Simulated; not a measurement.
**Ga: stress in a strained cell**

Ga is deformed so: equal xx and yy strain of -3 %. What stress and forces result, by LAPW, PAW and all-electron datasets made for the crystal?

Method: DFT PBEsol, scalar-relativistic.

## Step 1: The starting structure

Symmetry: Cmce, No. 64, orthorhombic system. The conventional cell has a = 4.511 Å, b = 7.645 Å, c = 4.517 Å, α = 90.00°, β = 90.00°, γ = 90.00°. Around Ga (site symmetry m) lie 7 Ga at 2.44 to 2.79 Å.

Coordinates:

```xyz
4
Lattice="2.2553 -3.8224 0.0000 2.2553 3.8224 0.0000 0.0000 0.0000 4.5167" Properties=species:S:1:pos:R:3 pbc="T T T"
Ga    2.2553    2.6566    0.3546
Ga    2.2553   -1.1658    1.9038
Ga    2.2553   -2.6566    4.1621
Ga    2.2553    1.1658    2.6129
```

Atoms are numbered in the order of the input: Ga1, Ga2, Ga3, Ga4.

## Step 2: After the deformation

Space group Cmce before, Cmce after.

## Step 3: Full-potential LAPW

The input, input.yaml:

```yaml
crystal:
  lattice:
    - [2.1876895, -3.707728, 0.0]
    - [2.1876895, 3.707728, 0.0]
    - [0.0, 0.0, 4.5167]
  atoms:
    - { symbol: Ga, position: [0.1525, 0.8475, 0.0785] }
    - { symbol: Ga, position: [0.6525, 0.3475, 0.4215] }
    - { symbol: Ga, position: [0.8475, 0.1525, 0.9215] }
    - { symbol: Ga, position: [0.3475, 0.6525, 0.5785] }
kpoints:
  mp_grid: { grid: [9, 9, 8] }
  band_path:
    path:
      - [0.0, 0.0, 0.0]
      - [-0.5, 0.5, 0.0]
      - [-0.337035342, 0.662964658, 0.0]
      - [0.337035342, 0.337035342, 0.0]
      - [0.0, 0.0, 0.0]
      - [0.0, 0.0, 0.5]
      - [0.337035342, 0.337035342, 0.5]
      - [-0.337035342, 0.662964658, 0.5]
      - [-0.5, 0.5, 0.5]
    npoints: 5
scf:
  occupations: { method: fermi_dirac, width: 0.05 }
hamiltonian:
  xc: pbesol
  pseudopotentials: { kind: all_electron, lapw: { basis_error: 0.001 } }
output:
  forces: true
  stress: true
  eigenvalues: true
```

Run with:

```sh
> dft run input.yaml --threads 1 --pin off --max-ram 6144MiB --backend cpu --events-out ev --progress --plain --runs-dir out
```

## Step 4: PAW on the default files

The input, input.yaml:

```yaml
crystal:
  lattice:
    - [2.1876895, -3.707728, 0.0]
    - [2.1876895, 3.707728, 0.0]
    - [0.0, 0.0, 4.5167]
  atoms:
    - { symbol: Ga, position: [0.1525, 0.8475, 0.0785] }
    - { symbol: Ga, position: [0.6525, 0.3475, 0.4215] }
    - { symbol: Ga, position: [0.8475, 0.1525, 0.9215] }
    - { symbol: Ga, position: [0.3475, 0.6525, 0.5785] }
kpoints:
  mp_grid: { grid: [9, 9, 8] }
scf:
  occupations: { method: fermi_dirac, width: 0.05 }
hamiltonian:
  xc: pbesol
  pseudopotentials: { kind: paw }
output:
  forces: true
  stress: true
  eigenvalues: true
  efg: { contact_densities: true }
  write_density: true
  write_potential: true
  elf: true
  volumetric_format: npy
```

## Step 5: Datasets made for this crystal

input.yaml: that of step 4 with these lines changed.

```diff
@@ -16,3 +16,3 @@
   xc: pbesol
-  pseudopotentials: { kind: paw }
+  pseudopotentials: { kind: all_electron, datasets: crystal }
 output:
@@ -22,5 +22 @@
   efg: { contact_densities: true }
-  write_density: true
-  write_potential: true
-  elf: true
-  volumetric_format: npy
```

(Steps that only read results are left out.)

What does the calculation give? Wanted: pressure; largest shear or deviatoric stress.

**Answer**, as computed:

| quantity | value |
| --- | --- |
| pressure | LAPW 2.94, PAW 2.91, crystal datasets 2.94 GPa |
| largest shear or deviatoric stress (LAPW) | 4.03 GPa |

In words: The largest part of the stress beyond the pressure is 4.03 GPa in size, in the yy component; the atoms are carried along and not relaxed. No run of the undeformed cell stands beside it, so the pressure holds what the given cell had before the change. PAW: stress within 0.04 GPa of LAPW, forces within 2 meV/Å. Crystal datasets: stress within 0.01 GPa of LAPW, forces within 1 meV/Å.

**Sources of the measured values.**

The phase meant is orthorhombic α-Ga, space group $Cmce$, stable at ambient pressure up to melting near $30\,^\circ\mathrm{C}$. All values come from reference works and serve as general checks, not fine tests.

The density of the solid is given as $5.91\ \mathrm{g\,cm^{-3}}$ [9], and the specific gravity at $20\,^\circ\mathrm{C}$ as $5.91$ [10]. The compressibility, $20\times10^{-13}\ \mathrm{cm^2\,dyn^{-1}}$ [11], corresponds to a bulk modulus of $50$ GPa, somewhat below the usual value of about $57$ GPa.

The cohesive energy is $64.8\ \mathrm{kcal\,mol^{-1}}$ [6]. The atomization enthalpy at $298.15$ K, $273.6\ \mathrm{kJ\,mol^{-1}}$ [5], is higher by between $2$ and $3\ \mathrm{kJ\,mol^{-1}}$ and includes thermal terms. The enthalpy of fusion, $80.12\ \mathrm{kJ\,kg^{-1}}$ [8], tests a model of the liquid as much as one of the crystal.

The Debye temperature is $325$ K [3]. The electronic specific heat coefficient is $0.60$ [3] or, for the normal state, $0.596\ \mathrm{mJ\,mol^{-1}\,K^{-2}}$ [7], the same within rounding. The superconducting transition is put at $1.08$ K [2], $1.083$ K [3] and $1.091$ K [4]; other forms of gallium, such as β-Ga and amorphous films, have transitions several kelvin higher.

Nuclear quadrupole resonance at $4.2$ K gives a $^{69}\mathrm{Ga}$ frequency of $11.3122$ MHz [1], a coupling $e^2Qq$ of $22.5$ MHz [1] and an asymmetry parameter of $17.9\,\%$ [1]. For spin $3/2$ the frequency follows from the other two, so these are not three independent tests. A computed field gradient must first be converted with the nuclear quadrupole moment, and only its magnitude compared.

The Ga $3d$ binding energy from X-ray photoemission is $18.5$ eV [12], on an older energy calibration. It is an electron removal energy, which a Kohn–Sham eigenvalue does not strictly represent.

Relative to a static calculation, zero-point motion lowers the cohesive energy by roughly $3\ \mathrm{kJ\,mol^{-1}}$, thermal expansion lowers the room-temperature density by roughly $1\,\%$, and electron–phonon coupling raises the electronic specific heat above its band value.

Sources

[1] a printed reference work, on nuclear quadrupole resonance data for metal compounds
[2] a printed reference work, on disorder dependence of superconducting transition temperatures
[3] a printed reference work, on magnetic transitions and superconducting properties of elements
[4] a printed reference work, on superconducting critical temperatures of elements and compounds
[5] a printed reference work, on atomization energies and heats of formation in teaching
[6] a printed reference work, on crystal bonding, cohesive energies and elasticity of elements
[7] a printed reference work, on thermodynamics and critical parameters of elemental superconductors
[8] a printed reference work, on heat storage materials for electronics cooling
[9] a printed reference work, on physical properties of inorganic compounds, iron to mercury
[10] a printed reference work, on cast iron grades and physical properties of metals
[11] a printed reference work, on pseudopotential theory of cohesion in simple metals
[12] a printed reference work, on photoelectron spectroscopy chemical shifts of metals and oxides

Cost: 3 timed runs behind this (inputs of 4 atoms) needed 5.9 to 39 s of wall time each, on one thread of AMD EPYC 9R45 (Zen 5). The hosts were shared, so the times are rough. The program was a development build.
